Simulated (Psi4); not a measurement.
**GeO (SMILES [O]=[Ge]) at TPSS/6-31G(d) (Cholesky decomposition, spherical functions, cholesky tolerance 0.001, sweep point 6)**

Aim: the vertical ionisation energy of GeO at TPSS/6-31G* (Cholesky decomposition, spherical functions, cholesky tolerance 0.001, sweep point 6), from 2 runs. Input form: a Python script.

Program for the calculation: Psi4 1.11.

2 further runs of the same task are left out: 2 for a known fault of the program.

**Experimental background.**

Germanium monoxide is a closed-shell diatomic with ten valence electrons, isovalent with CO and SiO, and it has a short, strong and polar multiple bond.

The equilibrium Ge–O distance in the X ¹Σ⁺ ground state, compiled from spectroscopy, is 1.625 Å [2]. Two other reference works give 1.651 Å [3] and 1.650 Å [4] for the gaseous molecule. These are old values, too long by about 0.03 Å, and the shorter distance is the one to set beside a computed equilibrium geometry.

The harmonic wavenumber ωₑ of the ground state is 986.49 cm⁻¹, also a compiled spectroscopic value [2]. The observed stretching fundamental of ⁷⁴Ge¹⁶O in an inert gas matrix is 973 cm⁻¹ [5]. The two are different quantities: anharmonicity lowers the fundamental by roughly 9 cm⁻¹, and the matrix can shift it further. A harmonic calculation therefore belongs beside ωₑ.

For the strength of the bond, reference works give 669 kJ/mol [6] and, in an older compilation, a dissociation energy of 6.89 eV [7]; on a common scale they differ by about 4 kJ/mol. Both are somewhat higher than the later accepted value of roughly 660 kJ/mol. The polarity of the bond appears in a total dipole moment of 3.282 D for the gaseous molecule [1].

The compiled standard entropy of the gas, 219.91 J/(mol K) [8], is an old value, lower than later tables by about 4 J/(mol K).

Sources

[1] a printed reference work, on electric dipole moments of small molecules
[2] a printed reference work, on spectroscopic constants of ground-state diatomic molecules
[3] a printed reference work, on bond energies and lengths of gaseous monoxides
[4] a printed reference work, on bond properties of heteronuclear diatomic molecules
[5] a printed reference work, on vibrational frequencies of diatomic molecules and radicals
[6] a printed reference work, on melting points, boiling points and bond dissociation energies
[7] a printed reference work, on electron affinities and diatomic molecule dissociation energies
[8] a printed reference work, on germanium electrode potentials and thermodynamic data

The runs below aren't set against these values.

## 1. The structure to begin with

GeO: 2 atoms, total charge 0, spin state singlet. SMILES: `[O]=[Ge]`. The shape comes from GFN2-xTB, which is rough for such elements, and wasn't checked as a minimum.

Bond lengths: O1–Ge2 1.576 Å.

## 2. A single-point energy at TPSS/6-31G(d) (Cholesky decomposition, spherical functions, cholesky tolerance 0.001, sweep point 6)

File geo.py:

```python
import psi4

psi4.set_memory('1600 MB')
psi4.set_num_threads(1)
psi4.core.set_output_file('psi4.out', False)

geom = psi4.geometry("""
O      0.000000     0.000000     0.000000
Ge     0.000000     0.000000     1.576490
symmetry c1
""")

psi4.set_options({
    'basis': '6-31G*',
    'puream': True,
    'scf_type': 'cd',
    'dft_radial_points': 99,
    'dft_spherical_points': 590,
    'cholesky_tolerance': 0.001,
})

e_tot, wfn = psi4.energy('tpss', return_wfn=True)
print(f'total energy {e_tot:.8f} hartree = {e_tot * 27.211386:.5f} eV')
```

On the command line:

```console
$ python geo.py
```

psi4.out:

```text
[...]
  Running in c1 symmetry.
[...]
  Nuclear repulsion =   85.931002373323025
[...]
  Multiplicity = 1
[...]
  Nalpha       = 20
  Nbeta        = 20
[...]
    Number of basis functions: 46
[...]
   @RKS iter   1: -2150.62574789964356   -2.02822e+00   5.91098e-02 ADIIS/DIIS
[...]
   @RKS iter  10: -2151.92197973236716   -1.89948e-08   1.98842e-07 DIIS
[...]
    Orbital Energies [Eh]
    ---------------------
    Doubly Occupied:
       1A   -397.724129     2A    -49.338143     3A    -43.878709
       4A    -43.878709     5A    -43.874691     6A    -18.900111
       7A     -6.071082     8A     -4.260090     9A     -4.260090
      10A     -4.251297    11A     -1.128048    12A     -1.116246
      13A     -1.116246    14A     -1.110669    15A     -1.110669
      16A     -0.860119    17A     -0.418025    18A     -0.286961
      19A     -0.286961    20A     -0.265888
[...]
  @RKS Final Energy: -2151.92197973236716
   => Energetics <=
    Nuclear Repulsion Energy =             85.9310023733230253
    One-Electron Energy =               -3168.0861578992817158
    Two-Electron Energy =                1017.7678415692885210
    DFT Exchange-Correlation Energy =     -87.5346657756967232
    Empirical Dispersion Energy =           0.0000000000000000
    VV10 Nonlocal Energy =                  0.0000000000000000
    Total Energy =                      -2151.9219797323671628
[...]
 Multipole Moments:
 ------------------------------------------------------------------------------------
     Multipole            Electronic (a.u.)      Nuclear  (a.u.)        Total (a.u.)
 ------------------------------------------------------------------------------------
 L = 1.  Multiply by 2.5417464519 to convert [e a0] to [Debye]
 Dipole X            :         -0.0000000            0.0000000           -0.0000000
 Dipole Y            :         -0.0000000            0.0000000           -0.0000000
 Dipole Z            :          3.6066583           -2.6350897            0.9715685
 Magnitude           :                                                    0.9715685
[...]
```

Standard output:

```text
total energy -2151.92197973 hartree = -58556.77963 eV
```

Run time: 7.8 s. Hardware: 1 thread of Intel Xeon Platinum 8375C at 2.90GHz (Ice Lake), shared host; peak memory 0.54 GiB.

## 3. The doublet cation

File calc.py:

```python
import psi4

psi4.set_memory(1600000000)
psi4.set_num_threads(1)
psi4.set_output_file('geo.out', False)

m = psi4.geometry("""
1 2
O      0.000000     0.000000     0.000000
Ge     0.000000     0.000000     1.576490
symmetry c1
""")

psi4.set_options({
    'basis': '6-31G*',
    'reference': 'uks',
    'puream': True,
    'scf_type': 'cd',
    'dft_radial_points': 99,
    'dft_spherical_points': 590,
    'cholesky_tolerance': 0.001,
    'maxiter': 150,
})

e = psi4.energy('tpss', molecule=m)
print('E =', round(e, 9))
```

On the command line:

```console
$ python calc.py
```

geo.out:

```text
[...]
  Running in c1 symmetry.
[...]
  Nuclear repulsion =   85.931002373323025
[...]
  Multiplicity = 2
[...]
  Nalpha       = 20
  Nbeta        = 19
[...]
    Number of basis functions: 46
[...]
   @UKS iter   1: -2150.27530306814288   -1.67778e+00   5.85817e-02 DIIS/ADIIS
[...]
   @UKS iter  10: -2151.51666303934553   -3.86822e-08   4.86947e-07 DIIS
[...]
   @S^2 Observed:                7.553300001E-01
[...]
    Orbital Energies [Eh]
    ---------------------
    Alpha Occupied:
       1A   -398.091430     2A    -49.700765     3A    -44.241172
       4A    -44.241172     5A    -44.239607     6A    -19.256516
       7A     -6.432908     8A     -4.619550     9A     -4.619550
      10A     -4.617846    11A     -1.493659    12A     -1.473216
      13A     -1.473216    14A     -1.473161    15A     -1.473161
      16A     -1.206514    17A     -0.761674    18A     -0.618662
      19A     -0.603443    20A     -0.603442
    Alpha Virtual:
      21A     -0.387212    22A     -0.387211    23A     -0.234869
      24A     -0.116099    25A     -0.047748    26A     -0.047748
[...]
  @UKS Final Energy: -2151.51666303934553
   => Energetics <=
    Nuclear Repulsion Energy =             85.9310023733230253
    One-Electron Energy =               -3154.0371239451337715
    Two-Electron Energy =                1003.8109589943148876
    DFT Exchange-Correlation Energy =     -87.2215004618494874
    Empirical Dispersion Energy =           0.0000000000000000
    VV10 Nonlocal Energy =                  0.0000000000000000
    Total Energy =                      -2151.5166630393455307
[...]
 Multipole Moments:
 ------------------------------------------------------------------------------------
     Multipole            Electronic (a.u.)      Nuclear  (a.u.)        Total (a.u.)
 ------------------------------------------------------------------------------------
 L = 1.  Multiply by 2.5417464519 to convert [e a0] to [Debye]
 Dipole X            :         -0.0000003            0.0000000           -0.0000003
 Dipole Y            :         -0.0000000            0.0000000           -0.0000000
 Dipole Z            :          3.6867176           -2.6350897            1.0516279
 Magnitude           :                                                    1.0516279
[...]
```

Standard output:

```text
E = -2151.516663039
```

Wall time 14 s (1 thread of Intel Xeon Platinum 8375C at 2.90GHz (Ice Lake), shared host); peak memory 0.54 GiB.

## 4. Results

At TPSS/6-31G* (Cholesky decomposition, spherical functions, cholesky tolerance 0.001, sweep point 6):

| quantity | value |
| --- | --- |
| singlet GeO: total energy | -2151.92198 Eh |
| singlet GeO: dipole moment | 2.47 D |
| singlet GeO: HOMO energy | -7.24 eV |
| singlet GeO: LUMO energy | -2.53 eV |
| singlet GeO: HOMO–LUMO gap | 4.71 eV |
| doublet cation: total energy | -2151.51666 Eh |
| doublet cation: HOMO energy (highest over α and β) | -16.10 eV |
| doublet cation: LUMO energy (lowest over α and β) | -14.82 eV |
| doublet cation: ⟨S²⟩ | 0.755 |
| vertical ionisation energy (to the doublet cation) | 11.029 eV |

In words: Removing an electron at fixed nuclei costs 11.03 eV (254 kcal/mol). −ε(HOMO) before ionisation, 7.24 eV, is 3.79 eV below this ionisation energy.
